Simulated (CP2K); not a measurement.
# Cu2 (SMILES [Cu][Cu]): BLYP-D3(BJ)/DZVP-MOLOPT-SR-GTH (core potential)

What is the energy change on altering one bond length of Cu2 at BLYP-D3(BJ)/DZVP-MOLOPT-SR-GTH (core potential)? 

Program for the calculation: CP2K 2026.2.

4 further runs of the same task are left out: 3 that didn't finish, 1 set aside as unsound or not needed.

**What is known from experiment.**

The values below describe the free Cu₂ molecule and are all taken from reference works. The spectroscopic constants refer to its ¹Σg⁺ ground state.

Supersonic beam spectroscopy, applied to dimers in a jet, gives a first ionisation potential of 7.894 ± 0.015 eV [2]. A second compilation lists 7.90 eV [1], the same within that uncertainty. The jet work also gives a harmonic stretching frequency of 266.1 cm⁻¹ [2]. Compiled spectroscopic data put ωe at 266.4 cm⁻¹ [6], while another value from gas-phase spectroscopy is 264.55 cm⁻¹ [3]. These three frequencies span just under 2 cm⁻¹.

Optical spectroscopy of the gas-phase dimer gives an equilibrium bond length of 2.220 Å [2]. A compiled distance of 4.19 a.u. [7] agrees with this to within 0.01 Å. Another compilation has 2.21 Å [6], slightly below the usual 2.22 Å and possibly truncated, so 2.220 Å is the better reference.

High-temperature mass spectrometry gives a dissociation energy D₀ of 2.04 eV, corrected to 0 K with partition functions [3]. Compiled bond energies of 46 kcal/mol [4] and 45 ± 2 kcal/mol [5] correspond to about 2.0 eV, and the mass-spectrometric result lies right at the upper limit of the range quoted for the latter. A well depth Dₑ calculated with fixed nuclei should be compared with D₀ only after subtracting the zero-point energy of the stretch, about 0.02 eV.

Thermochemical tables give a standard enthalpy of formation of 484.2 kJ/mol for the gaseous dimer [8]. This is measured from solid copper, so it combines the cost of vaporising two atoms with the energy regained when they bind, and is not itself a bond energy.

Sources

[1] a printed reference work, on ionic radii, ionisation potentials and electron affinities
[2] a printed reference work, on bond lengths and energies of transition metal dimers
[3] a printed reference work, on spectroscopic constants of transition-metal dimer molecules
[4] a printed reference work, on lone pairs, electronegativity and diatomic bond energies
[5] a printed reference work, on relativistic effects in heavy metal hydrides and dimers
[6] a printed reference work, on molecular orbitals and spectroscopic parameters of dimers
[7] a printed reference work, on real-space finite-difference calculations of diatomic molecules
[8] a printed reference work, on standard thermodynamic properties of inorganic substances

This is context; the session makes no direct comparison.

### 1 The structure to begin with

The species is Cu2 (2 atoms), meant as a singlet with charge 0. SMILES: `[Cu][Cu]`. The bond length is the measured one.

Bond lengths: Cu1–Cu2 2.220 Å.

### 2 A single-point energy at BLYP-D3(BJ)/DZVP-MOLOPT-SR-GTH (core potential)

Contents of calc.inp:

```
&GLOBAL
    PROJECT_NAME calc
    RUN_TYPE ENERGY
    PRINT_LEVEL MEDIUM
&END GLOBAL

&FORCE_EVAL
    METHOD Quickstep
    &DFT
        BASIS_SET_FILE_NAME BASIS_MOLOPT
        POTENTIAL_FILE_NAME GTH_POTENTIALS
        # Quickstep
        &QS
            METHOD GPW
            EPS_DEFAULT 1.0E-10
        &END QS
        &MGRID
            CUTOFF 400
            REL_CUTOFF 50
            NGRIDS 4
        &END MGRID
        &POISSON
            PERIODIC NONE
            POISSON_SOLVER MULTIPOLE
        &END POISSON
        # SCF settings
        &SCF
            SCF_GUESS ATOMIC
            EPS_SCF 1.0E-06
            MAX_SCF 30
            &OT
                MINIMIZER DIIS
                PRECONDITIONER FULL_ALL
            &END OT
            &OUTER_SCF
                EPS_SCF 1.0E-06
                MAX_SCF 5
            &END OUTER_SCF
        &END SCF
        # exchange and correlation
        &XC
            &XC_FUNCTIONAL BLYP
            &END XC_FUNCTIONAL
            &VDW_POTENTIAL
                POTENTIAL_TYPE PAIR_POTENTIAL
                &PAIR_POTENTIAL
                    TYPE DFTD3(BJ)
                    PARAMETER_FILE_NAME dftd3.dat
                    REFERENCE_FUNCTIONAL BLYP
                    R_CUTOFF 15
                &END PAIR_POTENTIAL
            &END VDW_POTENTIAL
        &END XC
        &PRINT
            &MOMENTS
                PERIODIC F
                REFERENCE COM
                MAX_MOMENT 1
            &END MOMENTS
            &MO_CUBES
                NLUMO 1
                NHOMO -1
                WRITE_CUBE F
            &END MO_CUBES
            &HIRSHFELD OFF
            &END HIRSHFELD
        &END PRINT
    &END DFT
    &SUBSYS
        &CELL
            ABC 7 7 9.2
            PERIODIC NONE
        &END CELL
        &COORD
            Cu     0.000000     0.000000     0.000000
            Cu     0.000000     0.000000     2.219700
        &END COORD
        &TOPOLOGY
            &CENTER_COORDINATES
            &END CENTER_COORDINATES
        &END TOPOLOGY
        &KIND Cu
            BASIS_SET DZVP-MOLOPT-SR-GTH-q11
            POTENTIAL GTH-BLYP-q11
        &END KIND
    &END SUBSYS
&END FORCE_EVAL
```

Started as:

```console
$ OMP_NUM_THREADS=1 cp2k.psmp -i calc.inp > calc.out 2>&1
```

Standard output:

```text
CP2K| version string:                                       CP2K version 2026.2
[...]
 GLOBAL| Method name                                                        CP2K
[...]
 GLOBAL| Run type                                                         ENERGY
[...]
 DFT| Spin restricted Kohn-Sham (RKS) calculation                            RKS
 DFT| Multiplicity                                                             1
[...]
 DFT| Charge                                                                   0
[...]
 FUNCTIONAL| BECKE88:
 FUNCTIONAL| LYP:
[...]
 QS| Method:                                                                 GPW
[...]
 QS| Density cutoff [a.u.]:                                                200.0
[...]
 QS| Relative density cutoff [a.u.]:                                        25.0
[...]
                             - Atoms:                                          2
[...]
                             - Spherical basis functions:                     50
[...]
 Number of electrons:                                                         22
[...]
     1 OT DIIS     0.15E+00    0.5     0.13825164       -95.4646172757 -9.55E+01
[...]
    25 OT DIIS     0.15E+00    0.5     0.00000086       -95.7625744314 -2.33E-10
  *** SCF run converged in    25 steps ***
[...]
  Overlap energy of the core charge distribution:               0.00000063160313
  Self energy of the core charge distribution:               -128.80554643260098
  Core Hamiltonian energy:                                     44.09358502398493
  Hartree energy:                                               4.39373163441752
  Exchange-correlation energy:                                -15.44167988721368
  Dispersion energy:                                           -0.00266540155062
  Total energy:                                               -95.76257443135971
[...]
                     Mulliken Population Analysis
 #  Atom  Element  Kind  Atomic population                           Net charge
       1     Cu       1         10.999999                              0.000001
       2     Cu       1         11.000001                             -0.000001
 # Total charge                             22.000000                  0.000000
[...]
  Dipole moment [Debye]
    X= -0.6895453E-05 Y= -0.5679573E-05 Z=  0.6506232E-06  Total=      0.0000090
[...]
 HOMO - LUMO gap [eV] :    1.427784
 ENERGY| Total FORCE_EVAL ( QS ) energy [hartree]            -95.762574431359710
[...]
```

It took 15 s on 1 thread of AMD EPYC 7R43 (Zen 3), shared host; peak memory 0.53 GiB.

### 3 The distorted shape, same level

Contents of calc.inp:

```
&FORCE_EVAL
   METHOD QS
   &DFT
      BASIS_SET_FILE_NAME BASIS_MOLOPT
      POTENTIAL_FILE_NAME GTH_POTENTIALS
      CHARGE 0
      MULTIPLICITY 1
      ! Quickstep
      &QS
         METHOD GPW
         EPS_DEFAULT 1.0E-10
      &END QS
      &MGRID
         CUTOFF 400
         REL_CUTOFF 50
         NGRIDS 4
      &END MGRID
      &POISSON
         PERIODIC NONE
         POISSON_SOLVER MULTIPOLE
      &END POISSON
      ! SCF settings
      &SCF
         SCF_GUESS ATOMIC
         EPS_SCF 1.0E-06
         MAX_SCF 30
         &OT ON
            MINIMIZER DIIS
            PRECONDITIONER FULL_SINGLE_INVERSE
         &END OT
         &OUTER_SCF
            EPS_SCF 1.0E-06
            MAX_SCF 10
         &END OUTER_SCF
      &END SCF
      &XC
         &XC_FUNCTIONAL BLYP
         &END XC_FUNCTIONAL
         &VDW_POTENTIAL
            POTENTIAL_TYPE PAIR_POTENTIAL
            &PAIR_POTENTIAL
               TYPE DFTD3(BJ)
               PARAMETER_FILE_NAME dftd3.dat
               REFERENCE_FUNCTIONAL BLYP
               R_CUTOFF 15
            &END PAIR_POTENTIAL
         &END VDW_POTENTIAL
      &END XC
      ! extra output
      &PRINT
         &MOMENTS
            PERIODIC F
            REFERENCE COM
            MAX_MOMENT 1
         &END MOMENTS
         &MO_CUBES
            NLUMO 5
            NHOMO -1
            WRITE_CUBE F
         &END MO_CUBES
         &HIRSHFELD OFF
         &END HIRSHFELD
      &END PRINT
   &END DFT
   ! atoms, cell and kinds
   &SUBSYS
      &CELL
         ABC [angstrom] 7 7 11
         PERIODIC NONE
      &END CELL
      &COORD
         Cu     0.000000     0.000000    -1.775800
         Cu     0.000000     0.000000     2.219700
      &END COORD
      &TOPOLOGY
         &CENTER_COORDINATES
         &END CENTER_COORDINATES
      &END TOPOLOGY
      &KIND Cu
         BASIS_SET DZVP-MOLOPT-SR-GTH-q11
         POTENTIAL GTH-BLYP-q11
      &END KIND
   &END SUBSYS
&END FORCE_EVAL

&GLOBAL
   PROJECT calc
   RUN_TYPE ENERGY
   PRINT_LEVEL MEDIUM
&END GLOBAL
```

Started as:

```console
$ OMP_NUM_THREADS=1 cp2k.psmp -i calc.inp > calc.out 2>&1
```

Standard output:

```text
CP2K| version string:                                       CP2K version 2026.2
[...]
 GLOBAL| Method name                                                        CP2K
[...]
 GLOBAL| Run type                                                         ENERGY
[...]
 DFT| Spin restricted Kohn-Sham (RKS) calculation                            RKS
 DFT| Multiplicity                                                             1
[...]
 DFT| Charge                                                                   0
[...]
 FUNCTIONAL| BECKE88:
 FUNCTIONAL| LYP:
[...]
 QS| Method:                                                                 GPW
[...]
 QS| Density cutoff [a.u.]:                                                200.0
[...]
 QS| Relative density cutoff [a.u.]:                                        25.0
[...]
                             - Atoms:                                          2
[...]
                             - Spherical basis functions:                     50
[...]
 Number of electrons:                                                         22
[...]
     1 OT DIIS     0.80E-01    0.6     0.08161368       -95.5422928230 -9.55E+01
[...]
    26 OT DIIS     0.80E-01    0.6     0.00000079       -95.6957871639 -9.21E-11
  *** SCF run converged in    26 steps ***
[...]
  Overlap energy of the core charge distribution:               0.00000000000000
  Self energy of the core charge distribution:               -128.80554643260098
  Core Hamiltonian energy:                                     44.16572983093582
  Hartree energy:                                               4.35611144246218
  Exchange-correlation energy:                                -15.40889718830563
  Dispersion energy:                                           -0.00318481640208
  Total energy:                                               -95.69578716391069
[...]
                     Mulliken Population Analysis
 #  Atom  Element  Kind  Atomic population                           Net charge
       1     Cu       1         10.999848                              0.000152
       2     Cu       1         11.000152                             -0.000152
 # Total charge                             22.000000                  0.000000
[...]
  Dipole moment [Debye]
    X=  0.8421214E-05 Y= -0.6157935E-05 Z= -0.1433819E-02  Total=      0.0014339
[...]
 HOMO - LUMO gap [eV] :    0.559325
 ENERGY| Total FORCE_EVAL ( QS ) energy [hartree]            -95.695787163910694
[...]
```

Wall time 18 s (1 thread of AMD EPYC 7R43 (Zen 3), shared host); peak memory 0.57 GiB.

### 4 Results

Level: BLYP-D3(BJ)/DZVP-MOLOPT-SR-GTH (core potential).

```
                                                           quantity         value
                                          first shape: total energy  -95.76257 Eh
                                         first shape: dipole moment        0.00 D
                                           first shape: HOMO energy      -4.44 eV
                                           first shape: LUMO energy      -3.01 eV
                                         first shape: HOMO–LUMO gap       1.43 eV
                                     first shape: dispersion energy  -7.00 kJ/mol
                                      distorted shape: total energy  -95.69579 Eh
                                     distorted shape: dipole moment        0.00 D
                                       distorted shape: HOMO energy      -4.74 eV
                                       distorted shape: LUMO energy      -4.18 eV
                                     distorted shape: HOMO–LUMO gap       0.56 eV
                                 distorted shape: dispersion energy  -8.36 kJ/mol
energy change with the Cu1–Cu2 bond stretched from 2.220 to 3.995 Å      1.817 eV
```

What this shows: One bond (distorted shape) is far stretched, which a spin-restricted single reference describes badly; a broken-symmetry solution may lie lower. With the Cu1–Cu2 bond stretched from 2.220 to 3.995 Å the energy rises by 1.82 eV (42 kcal/mol). The first shape isn't relaxed at this level, so the change isn't measured from a minimum. A restricted reference can't describe the breaking bond well at this length.
